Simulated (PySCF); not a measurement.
# HF/STO-3G run of GeO (SMILES [O]=[Ge])

What is the vertical ionisation energy of GeO at HF/STO-3G? 

The results are computed with PySCF 2.14.0.

9 further runs of the same task are left out: 3 that didn't finish, 6 set aside as unsound or not needed.

**Experimental background.**

Germanium monoxide is a closed-shell diatomic with ten valence electrons, isovalent with CO and SiO, and it has a short, strong and polar multiple bond.

The equilibrium Ge–O distance in the X ¹Σ⁺ ground state, compiled from spectroscopy, is 1.625 Å [2]. Two other reference works give 1.651 Å [3] and 1.650 Å [4] for the gaseous molecule. These are old values, too long by about 0.03 Å, and the shorter distance is the one to set beside a computed equilibrium geometry.

The harmonic wavenumber ωₑ of the ground state is 986.49 cm⁻¹, also a compiled spectroscopic value [2]. The observed stretching fundamental of ⁷⁴Ge¹⁶O in an inert gas matrix is 973 cm⁻¹ [5]. The two are different quantities: anharmonicity lowers the fundamental by roughly 9 cm⁻¹, and the matrix can shift it further. A harmonic calculation therefore belongs beside ωₑ.

For the strength of the bond, reference works give 669 kJ/mol [6] and, in an older compilation, a dissociation energy of 6.89 eV [7]; on a common scale they differ by about 4 kJ/mol. Both are somewhat higher than the later accepted value of roughly 660 kJ/mol. The polarity of the bond appears in a total dipole moment of 3.282 D for the gaseous molecule [1].

The compiled standard entropy of the gas, 219.91 J/(mol K) [8], is an old value, lower than later tables by about 4 J/(mol K).

Sources

[1] a printed reference work, on electric dipole moments of small molecules
[2] a printed reference work, on spectroscopic constants of ground-state diatomic molecules
[3] a printed reference work, on bond energies and lengths of gaseous monoxides
[4] a printed reference work, on bond properties of heteronuclear diatomic molecules
[5] a printed reference work, on vibrational frequencies of diatomic molecules and radicals
[6] a printed reference work, on melting points, boiling points and bond dissociation energies
[7] a printed reference work, on electron affinities and diatomic molecule dissociation energies
[8] a printed reference work, on germanium electrode potentials and thermodynamic data

This is context; the session makes no direct comparison.

## (1) The structure to begin with

The species is GeO (2 atoms), meant as a singlet with charge 0. As SMILES, `[O]=[Ge]`. The shape is that of a PBE0-D4/def2-TZVP optimisation.

Bond lengths: O1–Ge2 1.623 Å.

## (2) A single-point energy at HF/STO-3G

run.py reads:

```python
from pyscf import gto

mol = gto.M(
    atom='''
O    0.000000   0.000000  -0.023040
Ge   0.000000   0.000000   1.599530
''',
    spin=0,
    verbose=4,
    basis='sto-3g',
    max_memory=1860,
)

hf = mol.RHF()
hf.conv_tol = 1e-10
hf.kernel()
if not hf.converged:
    hf = hf.newton().run(hf.mo_coeff, hf.mo_occ)

etot = hf.e_tot
print('E(%s) = %.9f' % ('HF', etot))
```

Launch:

```sh
$ OMP_NUM_THREADS=1 python run.py
```

Output:

```text
PySCF version 2.14.0

[INPUT] num. atoms = 2
[INPUT] num. electrons = 40
[INPUT] charge = 0
[INPUT] spin (= nelec alpha-beta = 2S) = 0
[INPUT] symmetry False subgroup None
[INPUT] Mole.unit = angstrom
[INPUT] Symbol           X                Y                Z      unit          X                Y                Z       unit  Magmom
[INPUT]  1 O      0.000000000000   0.000000000000  -0.023040000000 AA    0.000000000000   0.000000000000  -0.043539289910 Bohr   0.0
[INPUT]  2 Ge     0.000000000000   0.000000000000   1.599530000000 AA    0.000000000000   0.000000000000   3.022673628026 Bohr   0.0

nuclear repulsion = 83.4906142696586
number of shells = 11
number of NR pGTOs = 69
number of NR cGTOs = 23
basis = sto-3g
ecp = {}

******** <class 'pyscf.scf.hf.RHF'> ********
method = RHF
initial guess = minao
damping factor = 0
level_shift factor = 0
DIIS = <class 'pyscf.scf.diis.CDIIS'>
diis_start_cycle = 1
diis_space = 8
diis_damp = 0
SCF conv_tol = 1e-10
SCF conv_tol_grad = None
SCF max_cycles = 50
direct_scf = True
direct_scf_tol = 1e-13
Set gradient conv threshold to 1e-05
Initial guess from minao.
init E= -2122.71054367322
  HOMO = -0.538069227947994  LUMO = -0.198654380539157  gap/eV = 9.23595
cycle= 1 E= -2125.41322001487  delta_E= -2.7  |g|= 0.557  |ddm|= 1.98
  HOMO = -0.133282317230872  LUMO = 0.273597463877717  gap/eV = 11.07176
cycle= 2 E= -2125.2350218013  delta_E= 0.178  |g|= 1.04  |ddm|= 1.78
  HOMO = -0.264178209509965  LUMO = 0.229960399609665  gap/eV = 13.44620
cycle= 3 E= -2125.5457710507  delta_E= -0.311  |g|= 0.0546  |ddm|= 0.996
  HOMO = -0.278919747256502  LUMO = 0.233970355992288  gap/eV = 13.95645
cycle= 4 E= -2125.5470081132  delta_E= -0.00124  |g|= 0.0103  |ddm|= 0.0848
  HOMO = -0.279682867668511  LUMO = 0.231468222725313  gap/eV = 13.90913
cycle= 5 E= -2125.54708263448  delta_E= -7.45e-05  |g|= 0.00398  |ddm|= 0.0292
  HOMO = -0.280376437777799  LUMO = 0.231846745734307  gap/eV = 13.93830
cycle= 6 E= -2125.54708864622  delta_E= -6.01e-06  |g|= 0.000985  |ddm|= 0.00496
  HOMO = -0.280552547524528  LUMO = 0.231864893520919  gap/eV = 13.94359
cycle= 7 E= -2125.54708948048  delta_E= -8.34e-07  |g|= 0.000216  |ddm|= 0.00338
  HOMO = -0.280598990032466  LUMO = 0.231887550148819  gap/eV = 13.94547
cycle= 8 E= -2125.54708950928  delta_E= -2.88e-08  |g|= 3.28e-05  |ddm|= 0.00064
  HOMO = -0.280601693319398  LUMO = 0.231886174515639  gap/eV = 13.94551
cycle= 9 E= -2125.54708950991  delta_E= -6.28e-10  |g|= 1.41e-05  |ddm|= 7.66e-05
  HOMO = -0.280605360315049  LUMO = 0.231887814024935  gap/eV = 13.94565
cycle= 10 E= -2125.54708951002  delta_E= -1.15e-10  |g|= 1.49e-06  |ddm|= 4.15e-05
  HOMO = -0.280605710431923  LUMO = 0.231888024472077  gap/eV = 13.94566
cycle= 11 E= -2125.54708951002  delta_E= 4.55e-13  |g|= 5.84e-08  |ddm|= 3.15e-06
  HOMO = -0.280605707049773  LUMO = 0.231888031626344  gap/eV = 13.94566
Extra cycle  E= -2125.54708951002  delta_E= -2.27e-12  |g|= 5.22e-08  |ddm|= 1.21e-07
converged SCF energy = -2125.54708951002
E(HF) = -2125.547089510
```

It took 0.89 s on 1 thread of Arm Neoverse V1, shared host; peak memory 0.12 GiB.

## (3) The doublet cation at the same level

calc.py reads:

```python
from pyscf import gto, scf

system = gto.M(
    atom=[
    ('O', (-0.000000, -0.000000, -0.023040)),
    ('Ge', (0.000000, 0.000000, 1.599530)),
],
    spin=1,
    verbose=4,
    charge=1,
    max_memory=1860,
    basis='sto-3g',
)

calc0 = scf.UHF(system)
calc0.conv_tol = 1e-10
calc0.kernel()
if not calc0.converged:
    calc0 = calc0.newton().run(calc0.mo_coeff, calc0.mo_occ)

etot = calc0.e_tot
print('E(%s) = %.9f' % ('HF', etot))
```

Launch:

```sh
$ OMP_NUM_THREADS=1 python calc.py
```

Output:

```text
PySCF version 2.14.0

[INPUT] num. atoms = 2
[INPUT] num. electrons = 39
[INPUT] charge = 1
[INPUT] spin (= nelec alpha-beta = 2S) = 1
[INPUT] symmetry False subgroup None
[INPUT] Mole.unit = angstrom
[INPUT] Symbol           X                Y                Z      unit          X                Y                Z       unit  Magmom
[INPUT]  1 O      0.000000000000   0.000000000000  -0.023040000000 AA    0.000000000000   0.000000000000  -0.043539289910 Bohr   0.0
[INPUT]  2 Ge     0.000000000000   0.000000000000   1.599530000000 AA    0.000000000000   0.000000000000   3.022673628026 Bohr   0.0

nuclear repulsion = 83.4906142696586
number of shells = 11
number of NR pGTOs = 69
number of NR cGTOs = 23
basis = sto-3g
ecp = {}

******** <class 'pyscf.scf.uhf.UHF'> ********
method = UHF
initial guess = minao
damping factor = 0
level_shift factor = 0
DIIS = <class 'pyscf.scf.diis.CDIIS'>
diis_start_cycle = 1
diis_space = 8
diis_damp = 0
SCF conv_tol = 1e-10
SCF conv_tol_grad = None
SCF max_cycles = 50
direct_scf = True
direct_scf_tol = 1e-13
number electrons alpha = 20  beta = 19
Set gradient conv threshold to 1e-05
init E= -2122.71054367322
[... the frontier-level lines of each cycle are left out ...]

cycle= 1 E= -2125.19609821225  delta_E= -2.49  |g|= 0.34  |ddm|= 1.51
[... 60 lines left out ...]
converged SCF energy = -2125.3198807807  <S^2> = 0.81324546  2S+1 = 2.0622759
E(HF) = -2125.319880781
```

Run time: 0.64 s. Hardware: 1 thread of Arm Neoverse V1, shared host; peak memory 0.099 GiB.

## (4) Results

At HF/STO-3G:

```
                                          quantity           value
                         singlet GeO: total energy  -2125.54709 Eh
                        singlet GeO: dipole moment          1.54 D
                          singlet GeO: HOMO energy        -7.64 eV
                          singlet GeO: LUMO energy         6.31 eV
                        singlet GeO: HOMO–LUMO gap        13.95 eV
                      doublet cation: total energy  -2125.31988 Eh
doublet cation: HOMO energy (highest over α and β)       -18.13 eV
 doublet cation: LUMO energy (lowest over α and β)        -4.49 eV
                              doublet cation: ⟨S²⟩           0.813
vertical ionisation energy (to the doublet cation)        6.183 eV
```

The vertical ionisation energy comes to 6.18 eV (597 kJ/mol). −ε(HOMO) before ionisation, 7.64 eV, is 1.45 eV above this ionisation energy. In a minimal basis such a difference can be off by several eV, whatever the method.
